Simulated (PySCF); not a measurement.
# A workflow on HI (hydrogen iodide)

We compute a series of 17 runs (PBE0-D4/def2-TZVP, CCSD(T)/def2-TZVPP, RI-MP2/def2-QZVPP, PBE-D4/def2-TZVPP, r2SCAN-D4/def2-TZVPP, B3LYP-D4/def2-TZVPP, PBE0-D4/def2-TZVPP, wB97M-V/def2-TZVPP, and more) of HI. Input form: a Python script.

Program for the calculation: PySCF 2.14.0.

1 further run of the same task is left out (for a faulty analytic Hessian).

**What is known from experiment.**

Hydrogen iodide is a heteronuclear diatomic molecule, described here as a gas by values taken from reference works.

The equilibrium H–I distance from microwave spectroscopy is $1.6090$ Å [9]. Other compilations give $1.608$ Å for the vapour [8] and $1.61$ Å, the latter resting mainly on molecular spectroscopy [7].

Infrared spectroscopy of the vapour places the H–I stretch at $2230\ \mathrm{cm^{-1}}$ [8]. The harmonic stretching constant, from a compilation of 1950, is $2309.53\ \mathrm{cm^{-1}}$ [15]. These are different quantities: anharmonicity puts the observed transition about $80\ \mathrm{cm^{-1}}$ below the harmonic constant, and it is the latter that corresponds to a frequency obtained from the curvature of the potential at its minimum.

For dissociation into gaseous hydrogen and iodine atoms at $298$ K, compiled thermochemical data give $71.3\ \mathrm{kcal\,mol^{-1}}$ [1]. A bond enthalpy at the same temperature, compiled from spectroscopic or mass-spectrometric work, is $71.4 \pm 0.2\ \mathrm{kcal\,mol^{-1}}$ [2], and a further tabulated bond energy is $70.5\ \mathrm{kcal\,mol^{-1}}$ [3]. Relative to a static well depth computed without spin–orbit coupling, the dissociation enthalpy at $298$ K is lowered by roughly $7\ \mathrm{kcal\,mol^{-1}}$ through the spin–orbit stabilisation of the free iodine atom and by roughly $3\ \mathrm{kcal\,mol^{-1}}$ through zero-point motion, while thermal terms raise it by roughly $1\ \mathrm{kcal\,mol^{-1}}$.

The enthalpy of formation of the gas from the elements, with solid iodine as the reference state, is positive. Values at $298$ K are $25.94\ \mathrm{kJ\,mol^{-1}}$ [4] and $25.9\ \mathrm{kJ\,mol^{-1}}$ [5]; another compilation gives a standard value of $26.50 \pm 0.1\ \mathrm{kJ\,mol^{-1}}$ [6]. The difference of about $0.6\ \mathrm{kJ\,mol^{-1}}$ exceeds the uncertainty quoted with the last figure, which is the one to prefer; the two lower values are outdated.

The electric dipole moment is small, with listed magnitudes of $0.45$ D [10] and $0.44$ D [12]. A value in SI units, $1.47 \times 10^{-30}\ \mathrm{C\,m}$ [11], also corresponds to $0.44$ D.

The mean polarisability, expressed as a volume, is $5.45$ Å$^3$ in one compilation [11] and $5.40$ Å$^3$ in an older one [13]. Molar refraction gives $5.12$ Å$^3$ [14], an older value that is somewhat low.

In the deuterated molecule DI, the nuclear quadrupole coupling of $^{127}\mathrm{I}$ has an absolute value of $1823$ MHz [16].

Sources

[1] a printed reference work, on bond dissociation energies of gaseous molecules
[2] a printed reference work, on ionic radii and diatomic bond strengths tables
[3] a printed reference work, on bond properties of heteronuclear diatomic molecules
[4] a printed reference work, on standard thermodynamic data of elements and compounds
[5] a printed reference work, on standard enthalpies of formation of common compounds
[6] a printed reference work, on standard thermodynamic data of inorganic substances
[7] a printed reference work, on bond energies and bond lengths of simple molecules
[8] a printed reference work, on XH stretching frequencies of simple hydrides
[9] a printed reference work, on bond lengths and angles of gas-phase inorganic molecules
[10] a printed reference work, on molecular shape, bond polarity and dipole moments
[11] a printed reference work, on molecular dipole moments, polarizabilities and electron affinities
[12] a printed reference work, on bond lengths and dipole moments of small molecules
[13] a printed reference work, on heats of formation and intermolecular forces of molecules
[14] a printed reference work, on dipole moments and polarizabilities of small molecules
[15] a printed reference work, on vibrational spectra and constants of diatomic molecules
[16] a printed reference work, on nuclear quadrupole coupling in diatomic halides

The runs below aren't set against these values.

## 1. The structure to begin with

HI has 2 atoms, charge 0, and is taken as a singlet. SMILES: `I`. All atoms were displaced at random from a relaxed shape. The run starts from this shape.

Bond lengths: I1–H2 1.640 Å.

## 2. A structure relaxation at PBE0-D4/def2-TZVP (density fitting with def2-universal-jkfit, core potential) (run 1)

The input, geometry.xyz:

```xyz
2

I     -0.695706     0.312775    -0.356838
H      0.698639    -0.198279     0.338726
```

The input, calc.py:

```python
from pyscf import gto, dft
from pyscf.geomopt.geometric_solver import kernel as optimise

system = gto.Mole()
system.atom = 'geometry.xyz'
system.verbose = 3
system.max_memory = 1860
system.basis = 'def2-tzvp'
system.ecp = {'I': 'def2-svp'}
system.build()

mf = dft.RKS(system)
mf.xc = 'pbe0'
mf = mf.density_fit(auxbasis='def2-universal-jkfit')
mf.grids.level = 4
mf.max_cycle = 100
mf.disp = 'd4'
mf.conv_tol = 1e-09
converged, mol_eq = optimise(mf, maxsteps=100)
print('converged:', converged)
print(mol_eq.tostring())

mf.reset(mol_eq)
system = mol_eq
mf.kernel()
energy = mf.e_tot
print('E = %.10f Eh' % energy)
```

Command:

```bash
$ OMP_NUM_THREADS=1 python calc.py
```

Output:

```text
maxiter                   100
----------------------------------------------------------
Custom engine selected.
Bonds will be generated from interatomic distances less than 1.20 times sum of covalent radii
6 internal coordinates being used (instead of 6 Cartesians)
Internal coordinate system (atoms numbered from 1):
Distance 1-2
Translation-X 1-2
Translation-Y 1-2
Translation-Z 1-2
Rotation-A 1-2
Rotation-B 1-2
Rotation-C 1-2
> ===== Optimization Info: ====
> Job type: Energy minimization
> Maximum number of optimization cycles: 100
> Initial / maximum trust radius (Angstrom): 0.100 / 0.300
> Convergence Criteria:
> Will converge when all 5 criteria are reached:
>  |Delta-E| < 1.00e-06
>  RMS-Grad  < 3.00e-04
>  Max-Grad  < 4.50e-04
>  RMS-Disp  < 1.20e-03
>  Max-Disp  < 1.80e-03
> === End Optimization Info ===

Geometry optimization cycle 1
Cartesian coordinates (Angstrom)
 Atom        New coordinates             dX        dY        dZ
   I  -0.695706   0.312775  -0.356838    0.000000 -0.000000  0.000000
   H   0.698639  -0.198279   0.338726    0.000000  0.000000  0.000000

WARN: Mole.unit (angstrom) is changed to Bohr

converged SCF energy = -298.317552694379
--------------- DFRKS_Scanner gradients ---------------
         x                y                z
0 I    -0.0093482040     0.0034262695    -0.0046633535
1 H     0.0093411865    -0.0034238964     0.0046597387
----------------------------------------------
cycle 1: E = -298.317552694  dE = -298.318  norm(grad) = 0.0155425
Step    0 : Gradient = 1.099e-02/1.099e-02 (rms/max) Energy = -298.3175526944
Hessian Eigenvalues: 5.00000e-02 5.00000e-02 5.00000e-02 ... 5.00000e-02 5.00000e-02 1.19526e-01

Geometry optimization cycle 2
Cartesian coordinates (Angstrom)
 Atom        New coordinates             dX        dY        dZ
   I  -0.674946   0.305166  -0.346481    0.020760 -0.007609  0.010357
   H   0.678028  -0.190721   0.328446   -0.020611  0.007558 -0.010280
converged SCF energy = -298.317736627977
--------------- DFRKS_Scanner gradients ---------------
         x                y                z
0 I     0.0065198518    -0.0023896195     0.0032524040
1 H    -0.0065272197     0.0023921943    -0.0032561430
----------------------------------------------
cycle 2: E = -298.317736628  dE = -0.000183934  norm(grad) = 0.0108502
Step    1 : Displace = 2.433e-02/2.433e-02 (rms/max) Trust = 1.000e-01 (=) Grad = 7.672e-03/7.677e-03 (rms/max) E (change) = -298.3177366280 (-1.839e-04) Quality = 0.364
Hessian Eigenvalues: 4.99999e-02 5.00000e-02 5.00000e-02 ... 5.00000e-02 5.00000e-02 2.02967e-01

Geometry optimization cycle 3
Cartesian coordinates (Angstrom)
 Atom        New coordinates             dX        dY        dZ
   I  -0.683404   0.308266  -0.350701   -0.008458  0.003100 -0.004219
   H   0.686578  -0.193853   0.332712    0.008550 -0.003132  0.004266
converged SCF energy = -298.317869930939
--------------- DFRKS_Scanner gradients ---------------
         x                y                z
0 I    -0.0004321803     0.0001583968    -0.0002156117
1 H     0.0004249510    -0.0001559045     0.0002119195
----------------------------------------------
cycle 3: E = -298.317869931  dE = -0.000133303  norm(grad) = 0.000712851
Step    2 : Displace = 1.000e-02/1.000e-02 (rms/max) Trust = 1.000e-01 (=) Grad = 5.041e-04/5.083e-04 (rms/max) E (change) = -298.3178699309 (-1.333e-04) Quality = 0.919
Hessian Eigenvalues: 4.99996e-02 5.00000e-02 5.00000e-02 ... 5.00000e-02 5.00000e-02 2.16302e-01

Geometry optimization cycle 4
Cartesian coordinates (Angstrom)
 Atom        New coordinates             dX        dY        dZ
   I  -0.682807   0.308047  -0.350402    0.000598 -0.000219  0.000299
   H   0.686128  -0.193684   0.332489   -0.000450  0.000168 -0.000223
converged SCF energy = -298.317870535693
--------------- DFRKS_Scanner gradients ---------------
         x                y                z
0 I    -0.0000223432     0.0000081860    -0.0000111648
1 H     0.0000151052    -0.0000056886     0.0000074695
----------------------------------------------
cycle 4: E = -298.317870536  dE = -6.04754e-07  norm(grad) = 3.17364e-05
Step    3 : Displace = 6.165e-04/6.165e-04 (rms/max) Trust = 1.414e-01 (+) Grad = 2.244e-05/2.628e-05 (rms/max) E (change) = -298.3178705357 (-6.048e-07) Quality = 1.029
Hessian Eigenvalues: 4.99996e-02 5.00000e-02 5.00000e-02 ... 5.00000e-02 5.00000e-02 2.16302e-01
Converged! =D

converged: True
I          -0.68280662        0.30804726       -0.35040207
H           0.68612754       -0.19368448        0.33248854
converged SCF energy = -298.317870535711
E = -298.3178705357 Eh
```

Run time: 11 s. Hardware: 1 thread of Arm Neoverse V1, shared host; peak memory 0.45 GiB.

The path in brief:

```csv
step,energy from the first frame kept (eV),largest force (eV/Å)
0,0.0000,0.5654
1,-0.0050,0.3947
2,-0.0086,0.0261
3,-0.0086,0.0014
```

After the run. Bond lengths: I1–H2 1.610 Å.

## 3. The energy at CCSD(T)/def2-TZVPP (core potential) (run 3)

The input, start.xyz:

```xyz
2

I     -0.682807     0.308047    -0.350402
H      0.686128    -0.193684     0.332489
```

The input, job.py:

```python
from pyscf import gto, scf, cc

system = gto.Mole()
system.atom = 'start.xyz'
system.charge = 0
system.ecp = {'I': 'def2-svp'}
system.basis = 'def2-tzvpp'
system.max_memory = 1860
system.verbose = 3
system.build()

hf = scf.RHF(system)
hf.conv_tol = 1e-10
hf.kernel()
if not hf.converged:
    hf = hf.newton().run(hf.mo_coeff, hf.mo_occ)

mycc = cc.CCSD(hf, frozen=4)
mycc.kernel()
e_t = mycc.ccsd_t()
e_final = mycc.e_tot + e_t
print('E = %.10f Eh' % e_final)
```

Command:

```bash
$ OMP_NUM_THREADS=1 python job.py
```

Output:

```text
converged SCF energy = -297.242569481604
E(CCSD) = -297.728001094947  E_corr = -0.4854316133431765
CCSD(T) correction = -0.00942899503331142
E = -297.7374300900 Eh
```

Run time: 6.9 s. Hardware: 1 thread of Arm Neoverse V1, shared host; peak memory 0.2 GiB.

Runs 4 to 8 aren't shown in full; the table further down has their settings and results.

## 4. The energy at wB97M-V/def2-TZVPP (core potential) (run 9)

The input, job.py:

```python
from pyscf import gto, dft

mol = gto.Mole()
mol.atom = '''
I     -0.682807     0.308047    -0.350402
H      0.686128    -0.193684     0.332489
'''
mol.verbose = 3
mol.ecp = {'I': 'def2-svp'}
mol.max_memory = 1860
mol.basis = 'def2-tzvpp'
mol.build()

mf = dft.RKS(mol, xc='wb97m-v')
mf.grids.level = 5
mf.nlcgrids.level = 1
mf.conv_tol = 1e-10
mf.kernel()
if not mf.converged:
    mf = mf.newton().run(mf.mo_coeff, mf.mo_occ)

e_final = mf.e_tot
print('E(%s) = %.9f' % ('WB97M-V', e_final))
```

Command:

```bash
$ OMP_NUM_THREADS=1 python job.py
```

Output:

```text
converged SCF energy = -298.28328651055
E(WB97M-V) = -298.283286511
```

It took 13 s on 1 thread of Arm Neoverse V1, shared host; peak memory 0.34 GiB.

Runs 10 to 17 aren't shown in full; the table further down has their settings and results.

## 5. The doublet cation: a single-point energy at U-wB97M-V/def2-TZVPP (core potential) (run 18)

The input, geometry.xyz:

```xyz
2

I     -0.682807     0.308047    -0.350402
H      0.686128    -0.193684     0.332489
```

The input, calc.py:

```python
from pyscf import gto, dft

molecule = gto.Mole()
molecule.atom = 'geometry.xyz'
molecule.max_memory = 1860
molecule.charge = 1
molecule.spin = 1
molecule.basis = 'def2-tzvpp'
molecule.ecp = {'I': 'def2-svp'}
molecule.verbose = 3
molecule.build()

mf = dft.UKS(molecule)
mf.xc = 'wb97m-v'
mf.grids.level = 5
mf.nlcgrids.level = 1
mf.conv_tol = 1e-10
mf.kernel()
if not mf.converged:
    mf = mf.newton().run(mf.mo_coeff, mf.mo_occ)

e_final = mf.e_tot
print('Final energy', e_final)
```

Command:

```bash
$ OMP_NUM_THREADS=1 python calc.py
```

Output:

```text
converged SCF energy = -297.896849349113  <S^2> = 0.75283041  2S+1 = 2.0028284
Final energy -297.89684934911315
```

Wall time 20 s (1 thread of Arm Neoverse V1, shared host); peak memory 0.34 GiB.

## 6. All runs side by side

```csv
run,level,task,integral approximation,partner,energy (Eh),dipole moment (D) of the reference,HOMO energy (eV),LUMO energy (eV),wall time
1,"PBE0-D4/def2-TZVP (density fitting with def2-universal-jkfit, core potential)",optimise,def2-universal-jkfit,base,-298.317871,0.51,-7.94,-0.79,11 s
3,CCSD(T)/def2-TZVPP (core potential),energy,none,base,-297.737430,0.56,-10.52,2.38,6.9 s
4,"RI-MP2/def2-QZVPP (density fitting with def2-universal-jkfit, core potential)",energy,def2-universal-jkfit,base,-297.921924,0.55,-10.54,2.07,1.3 s
5,PBE-D4/def2-TZVPP (core potential),energy,none,base,-298.291767,0.46,-6.77,-1.68,3.6 s
6,r2SCAN-D4/def2-TZVPP (core potential),energy,none,base,-298.420902,0.51,-7.07,-1.36,6.3 s
7,B3LYP-D4/def2-TZVPP (core potential),energy,none,base,-298.406320,0.45,-7.69,-1.08,3.9 s
8,PBE0-D4/def2-TZVPP (core potential),energy,none,base,-298.318483,0.50,-7.94,-0.78,3.6 s
9,wB97M-V/def2-TZVPP (core potential),energy,none,base,-298.283287,0.48,-10.11,1.15,13 s
10,B2PLYP/def2-TZVPP (core potential),energy,none,base,-298.138218,0.50,-8.87,0.37,3.9 s
11,SVWN5/def2-TZVPP (core potential),energy,none,base,-297.883263,0.54,-6.92,-1.81,2.4 s
12,M06-2X/def2-TZVPP (core potential),energy,none,base,-298.224700,0.50,-9.12,0.08,6.3 s
13,HF/STO-3G,energy,none,base,-6851.254686,1.33,-7.97,9.18,0.64 s
14,UCCSD(T)/def2-TZVPP (core potential),energy,none,cation,-297.351905,–,-18.29,-8.80,27 s
15,UPBE-D4/def2-TZVPP (core potential),energy,none,cation,-297.904964,–,-14.44,-14.29,6.6 s
16,UB3LYP-D4/def2-TZVPP (core potential),energy,none,cation,-298.015918,–,-15.43,-13.60,6.6 s
17,UPBE0-D4/def2-TZVPP (core potential),energy,none,cation,-297.930333,–,-15.66,-13.17,6.3 s
18,U-wB97M-V/def2-TZVPP (core potential),energy,none,cation,-297.896849,–,-17.89,-10.96,20 s
```

## 7. Summary of results

| quantity | value |
| --- | --- |
| doublet cation, run 18: total energy | -297.89685 Eh |
| doublet cation, run 18: HOMO energy (highest over α and β) | -17.89 eV |
| doublet cation, run 18: LUMO energy (lowest over α and β) | -10.96 eV |
| doublet cation, run 18: ⟨S²⟩ | 0.753 |
| vertical ionisation energy (to the doublet cation), CCSD(T)/def2-TZVPP | 10.491 eV |
| vertical ionisation energy (to the doublet cation), PBE-D4/def2-TZVPP | 10.525 eV |
| vertical ionisation energy (to the doublet cation), B3LYP-D4/def2-TZVPP | 10.623 eV |
| vertical ionisation energy (to the doublet cation), PBE0-D4/def2-TZVPP | 10.562 eV |
| vertical ionisation energy (to the doublet cation), wB97M-V/def2-TZVPP | 10.515 eV |

At CCSD(T)/def2-TZVPP: the vertical ionisation energy comes to 10.49 eV (1012 kJ/mol). At PBE-D4/def2-TZVPP: removing an electron at fixed nuclei costs 10.53 eV (1016 kJ/mol). −ε(HOMO) before ionisation, 6.77 eV, is 3.75 eV below this ionisation energy. At B3LYP-D4/def2-TZVPP: the vertical ionisation energy comes to 10.62 eV (1025 kJ/mol). −ε(HOMO) before ionisation, 7.69 eV, is 2.93 eV below this ionisation energy. At PBE0-D4/def2-TZVPP: the vertical ionisation energy comes to 10.56 eV (244 kcal/mol). Totals of different functionals can't be ranked against each other. Some runs of one species differ in core potentials or relativity; totals across that change don't compare. In run 13 the basis is minimal, so the values are rough. In run 13 relativity is left out where basis or elements ask for it. All runs together took 2.2 min, the longest 27 s.
